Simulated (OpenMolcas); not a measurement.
**SiH (SMILES [SiH]): a chain of runs**

Wanted: a series of 9 runs (ROHF/6-311G, CASSCF(5,5)/6-311G, CASPT2(5,5)/6-311G, CASPT2[IPEA 0](5,5)/6-311G, SC-NEVPT2(5,5)/6-311G, PC-NEVPT2(5,5)/6-311G, MC-PDFT[tPBE](5,5)/6-311G, MRCI(5,5)/6-311G, and more) of SiH. 

The calculation is run with OpenMolcas 26.06.

**What is known from experiment.**

Silylidyne, SiH: measured properties of the free radical

All values refer to the gas-phase diatomic molecule and, apart from the plasma measurement, describe its ground state. All are taken from reference works.

Electronic spectroscopy gives the rotational constant of the X ²Π state, B_e = 7.500 cm⁻¹ [5]. For ²⁸SiH this constant corresponds to the compiled bond lengths, which are 1.520 Å [2] and 1.521 Å [3].

For the vibration, molecular spectroscopy gives a harmonic wavenumber ω_e of 2045 cm⁻¹ for ²⁸SiH [4], while another compilation has 2041.8 cm⁻¹ [2]. Both are harmonic constants, so they compare directly with a calculated harmonic frequency and not with an anharmonic fundamental.

Laser-induced fluorescence detects the radical in silane or disilane plasmas, where it is excited from X ²Π to A ²Δ at 413 nm [6]. This corresponds to a photon energy of about 3.0 eV.

The compiled dissociation energy D₀ is 3.06 eV [4]. It is counted from the lowest vibrational level, so a well depth calculated without zero-point energy should be larger by roughly 0.13 eV, which far exceeds the last digit quoted.

Compiled thermochemical data give an enthalpy of formation from the elements of 376.6 ± 8.4 kJ/mol at 298 K [1]. That uncertainty, nearly 0.1 eV, limits how closely the value can test a calculated energy.

Sources

[1] a printed reference work, on enthalpies of formation of free radicals
[2] a printed reference work, on ab initio calculations of small molecule properties
[3] a printed reference work, on bond force constants and lengths of diatomic molecules
[4] a printed reference work, on spectroscopic constants of diatomic molecules
[5] a printed reference work, on spectroscopic constants of diatomic molecules
[6] a printed reference work, on laser-induced fluorescence detection of plasma species

This is context; the session makes no direct comparison.

### 1 The molecule

SiH has 2 atoms, charge 0, and is taken as a doublet. SMILES: `[SiH]`. The Si1–H2 distance was set to 2.654 Å, away from the relaxed value.

### 2 The energy at ROHF/6-311G (run 1)

step1.inp reads:

```
&GATEWAY
  BasLib = $CurrDir
  Coord
  2
  angstrom
  Si       0.000000       0.000000      -1.137440
  H        0.000000       0.000000       1.516560
  Basis = 6-311G
  Group = NoSym

&SEWARD

&SCF
  UHF
  Spin = 2
  PrOrbitals = 1 1

&RASSCF
  FileOrb = $Project.UnaOrb
  Spin = 2
  Nactel = 1 0 0
  Inactive = 7
  Ras2 = 1
  OutOrbitals = Canonical
  OrbListing = Nothing
```

The basis set 6-311G is read from a file made from the Basis Set Exchange's data (not shown).

Started as:

```console
$ export MOLCAS_MEM=1860
$ pymolcas step1.inp > step1.log
```

Log:

```text
--- Start Module: gateway ---
[...]
--- Stop Module: gateway /rc=_RC_ALL_IS_WELL_ ---
[...]
      Basis functions           24
[...]
--- Start Module: scf ---
[...]
       Convergence after  20 Iterations
[...]
::    Total SCF energy                               -289.3541261339
[...]
      Total spin, S                                     0.8370737862
[...]
--- Stop Module: scf /rc=_RC_ALL_IS_WELL_ ---
--- Start Module: rasscf ---
[...]
      Number of active orbitals                  1
[...]
      Spin quantum number                      0.5
[...]
      Active orbitals                            1
[...]
      Number of CSFs                             1
[...]
      Number of root(s) required                 1
[...]
      Convergence after 10 iterations
[...]
      printout of CI-coefficients larger than  0.05 for root  1
      energy=    -289.317174
      conf/sym  1     Coeff  Weight
             1  u   1.00000 1.00000
      Natural orbitals and occupation numbers for root  1
      sym 1:   1.000000
      ************************************************************************************************************************
      *                                                    Final results                                                     *
[...]
::    RASSCF root number  1 Total energy:   -289.31717368
[...]
      Total electronic charge=   15.000000
      Total            charge=   -0.000000
[...]
      Dipole Moment (debye):
      Origin of the operator (angstrom)=    0.0000    0.0000   -1.0452
                   X=  1.7479E-08               Y=  3.7423E-08               Z= -3.7366E+00           Total=  3.7366E+00
      Quadrupole Moment (debye*angstrom):
[...]
--- Stop Module: rasscf /rc=_RC_ALL_IS_WELL_ ---
[...]
```

Run time: 2.6 s. Hardware: 1 thread of Arm Neoverse V1, shared host; peak memory 0.37 GiB.

### 3 A single-point energy at CASSCF(5,5)/6-311G (run 2)

step2.input reads:

```
* HSi CASSCF

&GATEWAY
  BasLib=$CurrDir
  Coord
  2
  angstrom
  Si       0.000000       0.000000      -1.137440
  H        0.000000       0.000000       1.516560
  Basis=6-311G
  Group=NoSym

&SEWARD

&RASSCF
  FileOrb=$CurrDir/step1.RasOrb
  Spin=2
  Nactel=5 0 0
  Inactive=5
  Ras2=5
  OrbListing=Nothing
```

The basis set 6-311G is read from a file made from the Basis Set Exchange's data (not shown).

Started as:

```console
$ export MOLCAS_MEM=1860
$ pymolcas step2.input > step2.log
```

Log:

```text
--- Start Module: gateway ---
[...]
--- Stop Module: gateway /rc=_RC_ALL_IS_WELL_ ---
--- Start Module: seward ---
[...]
      Basis functions           24
--- Stop Module: seward /rc=_RC_ALL_IS_WELL_ ---
--- Start Module: rasscf ---
[...]
      Number of active orbitals                  5
[...]
      Spin quantum number                      0.5
[...]
      Active orbitals                            5
[...]
      Number of CSFs                            75
[...]
      Number of root(s) required                 1
[...]
      Convergence after 10 iterations
[...]
      printout of CI-coefficients larger than  0.05 for root  1
      energy=    -289.383688
      conf/sym  11111     Coeff  Weight
             1  22u00  -0.90453 0.81817
             7  2ud0u  -0.15633 0.02444
            17  2uu0d  -0.09014 0.00812
            33  20u02  -0.35869 0.12866
            38  02u20  -0.12557 0.01577
            75  00u22  -0.05013 0.00251
      Natural orbitals and occupation numbers for root  1
      sym 1:   1.959799   1.703711   1.000000   0.039088   0.297401
      ************************************************************************************************************************
      *                                                    Final results                                                     *
[...]
::    RASSCF root number  1 Total energy:   -289.38368766
[...]
      Total electronic charge=   15.000000
      Total            charge=   -0.000000
[...]
      Dipole Moment (debye):
      Origin of the operator (angstrom)=    0.0000    0.0000   -1.0452
                   X= -3.8314E-12               Y= -2.0207E-12               Z= -1.3565E+00           Total=  1.3565E+00
      Quadrupole Moment (debye*angstrom):
[...]
--- Stop Module: rasscf /rc=_RC_ALL_IS_WELL_ ---
[...]
```

It took 1.9 s on 1 thread of Arm Neoverse V1, shared host; peak memory 0.37 GiB.

Run 3 isn't shown in full; the table further down has it.

### 4 The energy at CASPT2[IPEA 0](5,5)/6-311G (run 4)

step4.inp reads:

```
* HSi CASPT2

&GATEWAY
 BASLIB=$CurrDir
 COORD
 2
 angstrom
 Si       0.000000       0.000000      -1.137440
 H        0.000000       0.000000       1.516560
 BASIS=6-311G
 GROUP=NoSym

&SEWARD

&RASSCF
 FILEORB=$CurrDir/step2.RasOrb
 SPIN=2
 NACTEL=5 0 0
 INACTIVE=5
 RAS2=5
 ORBLISTING=Nothing

&CASPT2
 IPEA=0
 IMAGINARY=0.1
 FROZEN=5
```

The basis set 6-311G is read from a file made from the Basis Set Exchange's data (not shown).

Started as:

```console
$ export MOLCAS_MEM=1860
$ pymolcas step4.inp > step4.log
```

Log:

```text
--- Start Module: gateway ---
[...]
--- Stop Module: gateway /rc=_RC_ALL_IS_WELL_ ---
[...]
      Basis functions           24
[...]
--- Start Module: rasscf ---
[...]
      Number of active orbitals                  5
[...]
      Spin quantum number                      0.5
[...]
      Active orbitals                            5
[...]
      Number of CSFs                            75
[...]
      Number of root(s) required                 1
[...]
      Convergence after  4 iterations
[...]
      printout of CI-coefficients larger than  0.05 for root  1
      energy=    -289.383688
      conf/sym  11111     Coeff  Weight
             1  22u00  -0.90453 0.81817
             7  2ud0u  -0.15633 0.02444
            17  2uu0d  -0.09014 0.00812
            33  20u02  -0.35869 0.12866
            38  02u20  -0.12557 0.01577
            75  00u22  -0.05013 0.00251
      Natural orbitals and occupation numbers for root  1
      sym 1:   1.959800   1.703712   1.000000   0.039088   0.297401
      ************************************************************************************************************************
      *                                                    Final results                                                     *
[...]
::    RASSCF root number  1 Total energy:   -289.38368766
[...]
      Total electronic charge=   15.000000
      Total            charge=   -0.000000
[...]
      Dipole Moment (debye):
      Origin of the operator (angstrom)=    0.0000    0.0000   -1.0452
                   X= -1.1187E-12               Y= -5.0987E-13               Z= -1.3565E+00           Total=  1.3565E+00
      Quadrupole Moment (debye*angstrom):
[...]
      E2 (Variational):          -0.0121359533
      Total energy:            -289.3958236149
[...]
      Reference weight:           0.99152
[...]
::    CASPT2 Root  1     Total energy:   -289.39582361
[...]
```

Wall time 1.8 s (1 thread of Arm Neoverse V1, shared host); peak memory 0.37 GiB.

Runs 5 to 8 aren't shown in full; the table further down has their settings and results.

### 5 A single-point energy at MRACPF(5,5)/6-311G (run 9)

step9.input reads:

```
&GATEWAY
 BasLib=$CurrDir
 Coord
 2
 angstrom
 Si       0.000000       0.000000      -1.137440
 H        0.000000       0.000000       1.516560
 Basis=6-311G
 Group=NoSym

&SEWARD

&RASSCF
 FileOrb=$CurrDir/step2.RasOrb
 Spin=2
 Nactel=5 0 0
 Inactive=5
 Ras2=5
 OrbListing=Nothing

&MOTRA
 LumOrb
 Frozen=5

&GUGA
 Electrons=5
 Spin=2
 Inactive=0
 Active=5
 CIAll=1

&MRCI
 ACPF
```

The basis set 6-311G is read from a file made from the Basis Set Exchange's data (not shown).

Started as:

```console
$ export MOLCAS_MEM=1860
$ pymolcas step9.input > step9.log
```

Log:

```text
[...]
      Basis functions           24
[...]
      Number of active orbitals                  5
[...]
      Spin quantum number                      0.5
[...]
      Active orbitals                            5
[...]
      Number of CSFs                            75
[...]
      Number of root(s) required                 1
[...]
      Convergence after  4 iterations
[...]
      printout of CI-coefficients larger than  0.05 for root  1
      energy=    -289.383688
      conf/sym  11111     Coeff  Weight
             1  22u00  -0.90453 0.81817
             7  2ud0u  -0.15633 0.02444
            17  2uu0d  -0.09014 0.00812
            33  20u02  -0.35869 0.12866
            38  02u20  -0.12557 0.01577
            75  00u22  -0.05013 0.00251
      Natural orbitals and occupation numbers for root  1
      sym 1:   1.959800   1.703712   1.000000   0.039088   0.297401
      ************************************************************************************************************************
      *                                                    Final results                                                     *
[...]
::    RASSCF root number  1 Total energy:   -289.38368766
[...]
      Dipole Moment (debye):
      Origin of the operator (angstrom)=    0.0000    0.0000   -1.0452
                   X= -1.1187E-12               Y= -5.0987E-13               Z= -1.3565E+00           Total=  1.3565E+00
      Quadrupole Moment (debye*angstrom):
[...]
--- Start Module: guga ---
[...]
       USE THE DEFAULT ACPF G-VALUE GFAC=  0.40000000000000002
[...]
    MR ACPF CALCULATION.
[...]
            REFERENCE CI ENERGY:  -289.38368766
[...]
        ACPF CORRELATION ENERGY:    -0.01505636
                    ACPF ENERGY:  -289.39874402
[...]
      Total electronic charge=   15.000000
      Total            charge=    0.000000
[...]
  ACPF State   1     Total energy:   -289.39874402
[...]
```

Run time: 1.9 s. Hardware: 1 thread of Arm Neoverse V1, shared host; peak memory 0.37 GiB.

### 6 All runs side by side

```tsv
run	level	active rule	inactive	energy (Eh)	dipole moment (D) of the reference	wall time
1	ROHF/6-311G	–	–	-289.317174	3.74	2.6 s
2	CASSCF(5,5)/6-311G	full valence	5	-289.383688	1.36	1.9 s
3	CASPT2(5,5)/6-311G	full valence	5	-289.394851	1.36	1.9 s
4	CASPT2[IPEA 0](5,5)/6-311G	full valence	5	-289.395824	1.36	1.8 s
5	SC-NEVPT2(5,5)/6-311G	full valence	5	-289.393651	1.36	1.8 s
6	PC-NEVPT2(5,5)/6-311G	full valence	5	-289.393796	1.36	1.8 s
7	MC-PDFT[tPBE](5,5)/6-311G	full valence	5	-289.744499	1.36	1.9 s
8	MRCI(5,5)/6-311G	full valence	5	-289.398625	1.36	2 s
9	MRACPF(5,5)/6-311G	full valence	5	-289.398744	1.36	1.9 s
```

### 7 Summary of results

```
                                                 quantity          value
                  run 9, MRACPF(5,5)/6-311G: total energy  -289.39874 Eh
run 9, MRACPF(5,5)/6-311G: dipole moment (CASSCF density)         1.36 D
```

In words: Below the ROHF energy at the same shape and in the same basis (6-311G): CASSCF(5,5) -66.5 mEh; CASPT2(5,5) -77.7 mEh; CASPT2[IPEA 0](5,5) -78.6 mEh; SC-NEVPT2(5,5) -76.5 mEh; PC-NEVPT2(5,5) -76.6 mEh; MRCI(5,5) -81.5 mEh. Active-space methods hold only the correlation inside their space unless a perturbation or CI step follows. All runs together took 18 s, the longest 2.6 s.
